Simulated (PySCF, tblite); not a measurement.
# AlO radical: changes of charge

Aim: compute the changes of charge of AlO radical (`[O]=[Al]`).

Computed with tblite 0.8.0 and PySCF 2.14.0 and routines of our own; the level stands in each step. Atoms count from 0.

**What is known from experiment.**

Q: How long is the bond?
A: A compiled value for the doublet Σ ground state is 1.6176 Å [4].

Q: What is known of its rotation and vibration?
A: For ²⁷Al¹⁶O in its ²Σ⁺ ground state, the compiled equilibrium rotational constant B_e is 0.6413856 cm⁻¹ [5]. The harmonic wavenumber ω_e is given as 979.49 cm⁻¹ [5] and 979.2 cm⁻¹ [1]. Both are harmonic constants, to be set beside a harmonic calculation; anharmonicity puts the observed fundamental lower by roughly 14 cm⁻¹.

Q: How strong is the bond?
A: Compiled spectroscopic data give D₀ = 4.23 × 10⁴ cm⁻¹, counted from the ground vibrational state [1]; this is about 5.2 eV. Two older compiled values lie on either side, at 106 kcal/mol (about 4.6 eV) [2] and 5.98 eV [3]. The first is preferred, since later determinations fall near 5.3 eV and the older two miss them widely.

Q: What separates D₀ from a calculated well depth?
A: Zero-point energy makes the well depth larger than D₀ by about 0.06 eV. A calculation without spin-orbit coupling adds roughly 0.02 eV more, because it misses the lowering of the separated atoms.

Q: What is the enthalpy of formation?
A: Compiled values for the gas are 91.2 kJ/mol [6] and 83.68 kJ/mol [7]. Both are old, and later evaluations are lower, near 67 kJ/mol.

Sources

[1] a printed reference work, on spectroscopic constants of ground-state diatomic molecules
[2] a printed reference work, on flame atomization and dissociation of metal compounds
[3] a printed reference work, on flame emission and atomic absorption spectrometry
[4] a printed reference work, on bond properties of heteronuclear diatomic molecules
[5] a printed reference work, on spectroscopic constants of diatomic molecules
[6] a printed reference work, on standard thermodynamic properties of inorganic substances
[7] a printed reference work, on thermochemical data of aluminium and boron compounds

The runs below aren't set against these values.

## 1. The starting structure

2 atoms, charge 0, multiplicity 2; geometry from: start built from the parent or by distance geometry.

## 2. Geometry optimisation with GFN2-xTB

The job: settings as JSON, then the geometry in Å.

```
{"job": {"kind": "relax", "xc": "GFN2-xTB", "basis": "xTB"}, "charge": 0, "multiplicity": 2}
O      0.830500    -0.006100    -0.005300
Al    -0.825000     0.008700    -0.023000
```

Started as:

```bash
$ OMP_NUM_THREADS=1 python redox_run.py task.json out
```

This one command runs all jobs of the session in turn.

The program printed:

```text
step      E/eV     max force
  0    -138.48053    2.937
  1    -138.61833    0.075
  2    -138.61839    0.024
  3    -138.61840    0.000
```

Step by step:

| step | energy from step 0 (eV) | largest force (eV/Å) |
| --- | --- | --- |
| 0 | 0.0000 | 2.9373 |
| 1 | -0.1378 | 0.0750 |
| 2 | -0.1379 | 0.0240 |
| 3 | -0.1379 | 0.0000 |

The bond:

```csv
bond,before (Å),after (Å),change (Å)
O0–Al1,1.656,1.570,-0.086
```

The next job starts from the end point, and lists it.

## 3. Vibrational analysis with GFN2-xTB

The job: settings as JSON, then the geometry in Å.

```
{"job": {"kind": "ir", "xc": "GFN2-xTB", "basis": "xTB"}, "charge": 0, "multiplicity": 2}
O      0.787756    -0.005736    -0.005740
Al    -0.782242     0.008272    -0.022557
```

The program printed:

```text
mode    cm-1     km/mol
  1    1107.1     11.28
ZPE 6.622  H(298)-E 15.362  G(298)-E -49.525 kJ/mol  S 217.63 J/(mol K)
```

Which atoms move in the most intense modes:

```
cm⁻¹  km/mol              atoms
1107    11.3  O0 63 %, Al1 37 %
```

## 4. Optimising the geometry at PBE0-D3(BJ)/ma-def2-SVP

The job: settings as JSON, then the geometry in Å.

```
{"job": {"xc": "PBE0", "basis": "ma-def2-SVP", "d3": "d3bj", "grid": 1, "kind": "geom"}, "charge": 0, "multiplicity": 2}
O      0.787756    -0.005736    -0.005740
Al    -0.782242     0.008272    -0.022557
```

The program printed:

```text
step   0  E = -317.27481818  max force = 0.054187
step   1  E = -317.27805077  max force = 0.004222
step   2  E = -317.27807594  max force = 0.000802
step   3  E = -317.27807698  max force = 0.000013
optimisation converged
```

It took 3.2 s on 1 thread of Intel Xeon Platinum 8488C, shared host.

Along the way:

```csv
step,energy from step 0 (eV),largest force component (eV/Å)
0,0.0000,2.7864
1,-0.0880,0.2171
2,-0.0886,0.0412
3,-0.0887,0.0007
```

The bond:

```csv
bond,before (Å),after (Å),change (Å)
O0–Al1,1.570,1.638,+0.068
```

The final coordinates are the input of the step that follows.

```
                         at the end point           value
  point group (found at 0.08 Å tolerance)           Cinfv
rotational constants (GHz, main isotopes)  18.754, 18.754
                        dipole moment (D)            4.52
                                     ⟨S²⟩           0.761
```

## 5. Harmonic vibrations (AlO radical): PBE0-D3(BJ)/ma-def2-SVP

The job: settings as JSON, then the geometry in Å.

```
{"job": {"xc": "PBE0", "basis": "ma-def2-SVP", "d3": "d3bj", "grid": 2, "kind": "hessian"}, "charge": 0, "multiplicity": 2}
O      0.821594    -0.005747    -0.005960
Al    -0.816393     0.008521    -0.023061
```

The program printed:

```text
coarse grid: 2712 points
cycle   1  E = -316.9150983398  dE =  2.535e-01  |g| = 7.563e-01  |ddm| = 1.233e+00
cycle   2  E = -310.7507525655  dE =  6.164e+00  |g| = 2.356e+00  |ddm| = 8.815e+00
cycle   3  E = -317.1859555423  dE = -6.435e+00  |g| = 2.103e-01  |ddm| = 8.745e+00
cycle   4  E = -317.2257180739  dE = -3.976e-02  |g| = 3.440e-02  |ddm| = 4.418e-01
cycle   5  E = -317.2265717776  dE = -8.537e-04  |g| = 4.095e-02  |ddm| = 9.764e-02
cycle   6  E = -317.2271412268  dE = -5.694e-04  |g| = 3.629e-02  |ddm| = 5.587e-02
cycle   7  E = -317.2278534709  dE = -7.122e-04  |g| = 1.860e-02  |ddm| = 5.845e-02
cycle   8  E = -317.2280459599  dE = -1.925e-04  |g| = 2.897e-03  |ddm| = 3.147e-02
cycle   9  E = -317.2280536220  dE = -7.662e-06  |g| = 1.282e-03  |ddm| = 7.894e-03
final grid: 23104 points
cycle  10  E = -317.2780969444  dE = -3.281e-06  |g| = 2.275e-03  |ddm| = 7.077e-03
cycle  11  E = -317.2780799384  dE =  1.701e-05  |g| = 6.534e-03  |ddm| = 6.070e-03
cycle  12  E = -317.2780989989  dE = -1.906e-05  |g| = 4.699e-04  |ddm| = 5.458e-03
cycle  13  E = -317.2780991258  dE = -1.269e-07  |g| = 5.594e-05  |ddm| = 6.886e-04
cycle  14  E = -317.2780991332  dE = -7.417e-09  |g| = 2.994e-05  |ddm| = 1.782e-04
cycle  15  E = -317.2780991350  dE = -1.745e-09  |g| = 1.139e-05  |ddm| = 8.270e-05
cycle  16  E = -317.2780991353  dE = -3.638e-10  |g| = 5.342e-06  |ddm| = 5.203e-05
cycle  17  E = -317.2780991354  dE = -7.412e-11  |g| = 1.958e-06  |ddm| = 2.450e-05
converged SCF energy = -317.2780991354

mode    cm-1
  1     946.2
ZPE 5.659  H(298)-E 14.455  G(298)-E -50.712 kJ/mol  S 218.57 J/(mol K)
```

Run time: 8.9 s. Hardware: 1 thread of Intel Xeon Platinum 8488C, shared host; peak memory 0.44 GiB.

Zero-point energy 5.66 kJ/mol (xTB gave 6.62).

## 6. Single point (AlO radical): B3LYP-D3(BJ)/ma-def2-TZVP

Geometry: PBE0-D3(BJ)/ma-def2-SVP.

The job: settings as JSON, then the geometry in Å.

```
{"job": {"kind": "sp", "xc": "B3LYP", "basis": "ma-def2-TZVP", "d3": "d3bj", "grid": 2}, "charge": 0, "multiplicity": 2}
O      0.821594    -0.005747    -0.005960
Al    -0.816393     0.008521    -0.023061
```

The program printed:

```text
coarse grid: 2712 points
cycle   1  E = -317.3081226235  dE =  3.286e-01  |g| = 8.674e-01  |ddm| = 1.088e+00
cycle   2  E = -310.2476466331  dE =  7.060e+00  |g| = 2.369e+00  |ddm| = 5.387e+00
cycle   3  E = -317.5611619207  dE = -7.314e+00  |g| = 4.032e-01  |ddm| = 5.418e+00
cycle   4  E = -317.6716689539  dE = -1.105e-01  |g| = 9.248e-02  |ddm| = 5.085e-01
cycle   5  E = -317.6746283851  dE = -2.959e-03  |g| = 7.102e-02  |ddm| = 1.127e-01
cycle   6  E = -317.6755032407  dE = -8.749e-04  |g| = 6.411e-02  |ddm| = 4.377e-02
cycle   7  E = -317.6769780790  dE = -1.475e-03  |g| = 3.677e-02  |ddm| = 4.023e-02
cycle   8  E = -317.6776414128  dE = -6.633e-04  |g| = 2.354e-03  |ddm| = 3.379e-02
cycle   9  E = -317.6776521196  dE = -1.071e-05  |g| = 6.154e-04  |ddm| = 9.595e-03
cycle  10  E = -317.6776526389  dE = -5.193e-07  |g| = 3.831e-04  |ddm| = 2.000e-03
final grid: 23104 points
cycle  11  E = -317.6771363223  dE = -4.549e-06  |g| = 8.652e-04  |ddm| = 4.888e-03
cycle  12  E = -317.6771363138  dE =  8.493e-09  |g| = 7.517e-04  |ddm| = 1.239e-03
cycle  13  E = -317.6771361252  dE =  1.885e-07  |g| = 1.028e-03  |ddm| = 1.260e-03
cycle  14  E = -317.6771365636  dE = -4.384e-07  |g| = 7.032e-05  |ddm| = 5.760e-04
cycle  15  E = -317.6771365752  dE = -1.157e-08  |g| = 6.525e-05  |ddm| = 2.551e-04
cycle  16  E = -317.6771365797  dE = -4.530e-09  |g| = 1.048e-05  |ddm| = 1.367e-04
converged SCF energy = -317.6771365797
```

It took 1.5 s on 1 thread of Intel Xeon Platinum 8488C, shared host.

## 7. Single point (AlO+): B3LYP-D3(BJ)/ma-def2-TZVP

Geometry: PBE0-D3(BJ)/ma-def2-SVP, that of another charge or spin state.

The job: settings as JSON, then the geometry in Å.

```
{"job": {"kind": "sp", "xc": "B3LYP", "basis": "ma-def2-TZVP", "d3": "d3bj", "grid": 2}, "charge": 1, "multiplicity": 1}
O      0.821594    -0.005747    -0.005960
Al    -0.816393     0.008521    -0.023061
```

The program printed:

```text
coarse grid: 2712 points
cycle   1  E = -316.8918047998  dE =  7.449e-01  |g| = 1.208e+00  |ddm| = 1.872e+00
cycle   2  E = -309.6564946884  dE =  7.235e+00  |g| = 3.451e+00  |ddm| = 3.531e+00
cycle   3  E = -317.2051050016  dE = -7.549e+00  |g| = 4.738e-01  |ddm| = 3.306e+00
cycle   4  E = -317.2772279409  dE = -7.212e-02  |g| = 2.727e-01  |ddm| = 9.032e-01
cycle   5  E = -317.2878033653  dE = -1.058e-02  |g| = 1.857e-01  |ddm| = 7.598e-02
cycle   6  E = -317.2902258735  dE = -2.423e-03  |g| = 1.580e-01  |ddm| = 2.465e-02
cycle   7  E = -317.2951909467  dE = -4.965e-03  |g| = 6.802e-02  |ddm| = 6.677e-02
cycle   8  E = -317.2963292058  dE = -1.138e-03  |g| = 9.132e-03  |ddm| = 6.669e-02
cycle   9  E = -317.2963487984  dE = -1.959e-05  |g| = 2.009e-03  |ddm| = 8.907e-03
cycle  10  E = -317.2963497945  dE = -9.960e-07  |g| = 8.489e-05  |ddm| = 1.773e-03
final grid: 23104 points
cycle  11  E = -317.2955854387  dE = -2.309e-06  |g| = 2.565e-03  |ddm| = 5.520e-03
cycle  12  E = -317.2955626298  dE =  2.281e-05  |g| = 1.031e-02  |ddm| = 9.123e-03
cycle  13  E = -317.2955861780  dE = -2.355e-05  |g| = 1.270e-03  |ddm| = 8.998e-03
cycle  14  E = -317.2955865586  dE = -3.806e-07  |g| = 4.947e-05  |ddm| = 1.120e-03
cycle  15  E = -317.2955865591  dE = -4.878e-10  |g| = 1.950e-05  |ddm| = 5.124e-05
converged SCF energy = -317.2955865591
```

It took 0.84 s on 1 thread of Intel Xeon Platinum 8488C, shared host.

## 8. Optimising the geometry with GFN2-xTB

This step treats AlO+, `[O+]#[Al]`.

The job: settings as JSON, then the geometry in Å.

```
{"job": {"kind": "relax", "xc": "GFN2-xTB", "basis": "xTB"}, "charge": 1, "multiplicity": 1}
O      0.837800    -0.011900    -0.011200
Al    -0.827100     0.017200    -0.046100
```

The program printed:

```text
step      E/eV     max force
  0    -122.69903    2.479
  1    -122.81077    0.509
  2    -122.81387    0.185
  3    -122.81430    0.009
```

The steps of the relaxation:

```csv
step,energy from step 0 (eV),largest force (eV/Å)
0,0.0000,2.4789
1,-0.1117,0.5092
2,-0.1148,0.1851
3,-0.1153,0.0090
```

The bond:

| bond | before (Å) | after (Å) | change (Å) |
| --- | --- | --- | --- |
| O0–Al1 | 1.666 | 1.581 | -0.084 |

The next job starts from the end point, and lists it.

## 9. Vibrational analysis with GFN2-xTB

The job: settings as JSON, then the geometry in Å.

```
{"job": {"kind": "ir", "xc": "GFN2-xTB", "basis": "xTB"}, "charge": 1, "multiplicity": 1}
O      0.795739    -0.011130    -0.012123
Al    -0.785025     0.016441    -0.045196
```

The program printed:

```text
mode    cm-1     km/mol
  1    1028.9      2.02
ZPE 6.154  H(298)-E 14.917  G(298)-E -48.315 kJ/mol  S 212.08 J/(mol K)
```

The strongest bands and the atoms that carry them (share of the mass-weighted mode):

```csv
cm⁻¹,km/mol,atoms
1029,2.0,"O0 63 %, Al1 37 %"
```

## 10. Geometry optimisation at PBE0-D3(BJ)/ma-def2-SVP

This step treats AlO+, `[O+]#[Al]`.

The job: settings as JSON, then the geometry in Å.

```
{"job": {"xc": "PBE0", "basis": "ma-def2-SVP", "d3": "d3bj", "grid": 1, "kind": "geom"}, "charge": 1, "multiplicity": 1}
O      0.795739    -0.011130    -0.012123
Al    -0.785025     0.016441    -0.045196
```

The program printed:

```text
step   0  E = -316.89395091  max force = 0.023464
step   1  E = -316.89458743  max force = 0.001142
step   2  E = -316.89458882  max force = 0.000092
optimisation converged
```

Wall time 1.2 s (1 thread of Intel Xeon Platinum 8488C, shared host).

The steps of the relaxation:

```
step  energy from step 0 (eV)  largest force component (eV/Å)
   0                   0.0000                          1.2066
   1                  -0.0173                          0.0587
   2                  -0.0174                          0.0047
```

The bond:

```
  bond  before (Å)  after (Å)  change (Å)
O0–Al1       1.581      1.611      +0.029
```

The final coordinates are the input of the step that follows.

```
                         at the end point           value
  point group (found at 0.08 Å tolerance)           Cinfv
rotational constants (GHz, main isotopes)  19.396, 19.396
```

## 11. Harmonic vibrations (AlO+, [O+]#[Al]): PBE0-D3(BJ)/ma-def2-SVP

The job: settings as JSON, then the geometry in Å.

```
{"job": {"xc": "PBE0", "basis": "ma-def2-SVP", "d3": "d3bj", "grid": 2, "kind": "hessian"}, "charge": 1, "multiplicity": 1}
O      0.810863    -0.012943    -0.012042
Al    -0.799323     0.015547    -0.045879
```

The program printed:

```text
coarse grid: 2712 points
cycle   1  E = -316.5103203174  dE =  6.777e-01  |g| = 1.044e+00  |ddm| = 2.071e+00
cycle   2  E = -310.1810242507  dE =  6.329e+00  |g| = 3.358e+00  |ddm| = 4.044e+00
cycle   3  E = -316.8112153767  dE = -6.630e+00  |g| = 2.484e-01  |ddm| = 3.636e+00
cycle   4  E = -316.8398705825  dE = -2.866e-02  |g| = 1.348e-01  |ddm| = 6.651e-01
cycle   5  E = -316.8402961403  dE = -4.256e-04  |g| = 1.341e-01  |ddm| = 5.912e-02
cycle   6  E = -316.8407452623  dE = -4.491e-04  |g| = 1.275e-01  |ddm| = 6.091e-03
cycle   7  E = -316.8441617070  dE = -3.416e-03  |g| = 5.149e-02  |ddm| = 6.564e-02
cycle   8  E = -316.8448393732  dE = -6.777e-04  |g| = 1.097e-03  |ddm| = 5.673e-02
cycle   9  E = -316.8448396962  dE = -3.230e-07  |g| = 4.650e-04  |ddm| = 1.525e-03
final grid: 23104 points
cycle  10  E = -316.8945854759  dE =  2.331e-05  |g| = 1.148e-02  |ddm| = 1.337e-02
cycle  11  E = -316.8940728554  dE =  5.126e-04  |g| = 4.758e-02  |ddm| = 5.506e-02
cycle  12  E = -316.8946145755  dE = -5.417e-04  |g| = 1.324e-03  |ddm| = 4.719e-02
cycle  13  E = -316.8946150701  dE = -4.946e-07  |g| = 5.131e-05  |ddm| = 1.774e-03
cycle  14  E = -316.8946150710  dE = -9.144e-10  |g| = 3.454e-05  |ddm| = 1.133e-04
cycle  15  E = -316.8946150716  dE = -5.593e-10  |g| = 5.697e-06  |ddm| = 7.168e-05
cycle  16  E = -316.8946150718  dE = -1.897e-10  |g| = 6.876e-07  |ddm| = 9.548e-05
cycle  17  E = -316.8946150718  dE = -2.899e-12  |g| = 2.221e-07  |ddm| = 1.259e-05
converged SCF energy = -316.8946150718

mode    cm-1
  1    1009.7
ZPE 6.039  H(298)-E 14.809  G(298)-E -48.523 kJ/mol  S 212.42 J/(mol K)
```

It took 4.2 s on 1 thread of Intel Xeon Platinum 8488C, shared host.

Zero-point energy 6.04 kJ/mol (xTB gave 6.15).

## 12. Single point (AlO radical): B3LYP-D3(BJ)/ma-def2-TZVP

Geometry: PBE0-D3(BJ)/ma-def2-SVP, that of another charge or spin state.

The job: settings as JSON, then the geometry in Å.

```
{"job": {"kind": "sp", "xc": "B3LYP", "basis": "ma-def2-TZVP", "d3": "d3bj", "grid": 2}, "charge": 0, "multiplicity": 2}
O      0.810863    -0.012943    -0.012042
Al    -0.799323     0.015547    -0.045879
```

The program printed:

```text
coarse grid: 2712 points
cycle   1  E = -317.3118591727  dE =  3.437e-01  |g| = 8.692e-01  |ddm| = 1.099e+00
cycle   2  E = -310.2970271789  dE =  7.015e+00  |g| = 2.379e+00  |ddm| = 5.679e+00
cycle   3  E = -317.5640543220  dE = -7.267e+00  |g| = 4.005e-01  |ddm| = 5.716e+00
cycle   4  E = -317.6726589720  dE = -1.086e-01  |g| = 8.323e-02  |ddm| = 5.017e-01
cycle   5  E = -317.6751830217  dE = -2.524e-03  |g| = 6.246e-02  |ddm| = 1.148e-01
cycle   6  E = -317.6758697461  dE = -6.867e-04  |g| = 5.726e-02  |ddm| = 4.343e-02
cycle   7  E = -317.6769968800  dE = -1.127e-03  |g| = 3.445e-02  |ddm| = 3.548e-02
cycle   8  E = -317.6775774000  dE = -5.805e-04  |g| = 2.518e-03  |ddm| = 3.286e-02
cycle   9  E = -317.6775869168  dE = -9.517e-06  |g| = 6.466e-04  |ddm| = 8.821e-03
final grid: 23104 points
cycle  10  E = -317.6770256090  dE = -4.812e-06  |g| = 8.890e-04  |ddm| = 5.849e-03
cycle  11  E = -317.6770236769  dE =  1.932e-06  |g| = 2.258e-03  |ddm| = 2.310e-03
cycle  12  E = -317.6770258754  dE = -2.199e-06  |g| = 3.944e-04  |ddm| = 1.696e-03
cycle  13  E = -317.6770259258  dE = -5.034e-08  |g| = 4.603e-05  |ddm| = 1.976e-04
cycle  14  E = -317.6770259289  dE = -3.158e-09  |g| = 3.700e-05  |ddm| = 1.015e-04
converged SCF energy = -317.6770259289
```

Wall time 1.3 s (1 thread of Intel Xeon Platinum 8488C, shared host).

## 13. Single point (AlO+, [O+]#[Al]): B3LYP-D3(BJ)/ma-def2-TZVP

Geometry: PBE0-D3(BJ)/ma-def2-SVP.

The job: settings as JSON, then the geometry in Å.

```
{"job": {"kind": "sp", "xc": "B3LYP", "basis": "ma-def2-TZVP", "d3": "d3bj", "grid": 2}, "charge": 1, "multiplicity": 1}
O      0.810863    -0.012943    -0.012042
Al    -0.799323     0.015547    -0.045879
```

The program printed:

```text
coarse grid: 2712 points
cycle   1  E = -316.8970629558  dE =  7.585e-01  |g| = 1.212e+00  |ddm| = 1.884e+00
cycle   2  E = -309.7356361622  dE =  7.161e+00  |g| = 3.463e+00  |ddm| = 3.512e+00
cycle   3  E = -317.2039492734  dE = -7.468e+00  |g| = 4.829e-01  |ddm| = 3.295e+00
cycle   4  E = -317.2789026878  dE = -7.495e-02  |g| = 2.685e-01  |ddm| = 9.091e-01
cycle   5  E = -317.2889110113  dE = -1.001e-02  |g| = 1.836e-01  |ddm| = 7.280e-02
cycle   6  E = -317.2912747688  dE = -2.364e-03  |g| = 1.560e-01  |ddm| = 2.439e-02
cycle   7  E = -317.2960995273  dE = -4.825e-03  |g| = 6.616e-02  |ddm| = 6.696e-02
cycle   8  E = -317.2971639909  dE = -1.064e-03  |g| = 8.957e-03  |ddm| = 6.464e-02
cycle   9  E = -317.2971826875  dE = -1.870e-05  |g| = 1.928e-03  |ddm| = 8.729e-03
cycle  10  E = -317.2971835992  dE = -9.116e-07  |g| = 5.613e-05  |ddm| = 1.729e-03
final grid: 23104 points
cycle  11  E = -317.2964090231  dE = -2.994e-06  |g| = 2.407e-03  |ddm| = 7.025e-03
cycle  12  E = -317.2963916906  dE =  1.733e-05  |g| = 9.058e-03  |ddm| = 7.971e-03
cycle  13  E = -317.2964094151  dE = -1.772e-05  |g| = 1.474e-03  |ddm| = 8.206e-03
cycle  14  E = -317.2964099328  dE = -5.176e-07  |g| = 5.625e-05  |ddm| = 1.304e-03
cycle  15  E = -317.2964099334  dE = -6.293e-10  |g| = 2.103e-05  |ddm| = 5.930e-05
converged SCF energy = -317.2964099334
```

Wall time 0.81 s (1 thread of Intel Xeon Platinum 8488C, shared host).

## 14. Single point (AlO+ (triplet)): B3LYP-D3(BJ)/ma-def2-TZVP

Geometry: PBE0-D3(BJ)/ma-def2-SVP, that of another charge or spin state.

The job: settings as JSON, then the geometry in Å.

```
{"job": {"kind": "sp", "xc": "B3LYP", "basis": "ma-def2-TZVP", "d3": "d3bj", "grid": 2}, "charge": 1, "multiplicity": 3}
O      0.821594    -0.005747    -0.005960
Al    -0.816393     0.008521    -0.023061
```

The program printed:

```text
coarse grid: 2712 points
cycle   1  E = -317.2411912310  dE =  3.955e-01  |g| = 3.482e-01  |ddm| = 1.127e+00
cycle   2  E = -316.9575893995  dE =  2.836e-01  |g| = 8.642e-01  |ddm| = 1.242e+00
cycle   3  E = -317.3073645482  dE = -3.498e-01  |g| = 5.378e-02  |ddm| = 7.564e-01
cycle   4  E = -317.3085045797  dE = -1.140e-03  |g| = 1.962e-02  |ddm| = 6.380e-02
cycle   5  E = -317.3085976565  dE = -9.308e-05  |g| = 2.214e-03  |ddm| = 1.502e-02
cycle   6  E = -317.3086032020  dE = -5.545e-06  |g| = 4.845e-04  |ddm| = 3.997e-03
final grid: 23104 points
cycle   7  E = -317.3083724077  dE = -4.735e-06  |g| = 1.595e-03  |ddm| = 4.966e-03
cycle   8  E = -317.3083702829  dE =  2.125e-06  |g| = 2.829e-03  |ddm| = 3.348e-03
cycle   9  E = -317.3083734733  dE = -3.190e-06  |g| = 1.694e-04  |ddm| = 2.119e-03
cycle  10  E = -317.3083734920  dE = -1.863e-08  |g| = 6.742e-05  |ddm| = 2.241e-04
cycle  11  E = -317.3083734970  dE = -5.006e-09  |g| = 1.764e-05  |ddm| = 1.385e-04
converged SCF energy = -317.3083734970
```

Run time: 1.2 s. Hardware: 1 thread of Intel Xeon Platinum 8488C, shared host.

## 15. Optimising the geometry with GFN2-xTB

This step treats AlO+ (triplet).

The job: settings as JSON, then the geometry in Å.

```
{"job": {"kind": "relax", "xc": "GFN2-xTB", "basis": "xTB"}, "charge": 1, "multiplicity": 3}
O      0.837800    -0.011900    -0.011200
Al    -0.827100     0.017200    -0.046100
```

The program printed:

```text
step      E/eV     max force
  0    -121.53624    0.262
  1    -121.53749    0.069
  2    -121.53758    0.002
```

Along the way:

| step | energy from step 0 (eV) | largest force (eV/Å) |
| --- | --- | --- |
| 0 | 0.0000 | 0.2621 |
| 1 | -0.0012 | 0.0690 |
| 2 | -0.0013 | 0.0020 |

The bond:

```
  bond  before (Å)  after (Å)  change (Å)
O0–Al1       1.666      1.655      -0.010
```

The next job starts from the end point, and lists it.

## 16. Harmonic vibrations with GFN2-xTB

The job: settings as JSON, then the geometry in Å.

```
{"job": {"kind": "ir", "xc": "GFN2-xTB", "basis": "xTB"}, "charge": 1, "multiplicity": 3}
O      0.832759    -0.011776    -0.011348
Al    -0.822044     0.017086    -0.045970
```

The program printed:

```text
mode    cm-1     km/mol
  1     854.1     23.10
ZPE 5.109  H(298)-E 13.953  G(298)-E -52.334 kJ/mol  S 222.33 J/(mol K)
```

Which atoms move in the most intense modes:

```
cm⁻¹  km/mol              atoms
 854    23.1  O0 63 %, Al1 37 %
```

(Continued in part 2 of 3.)
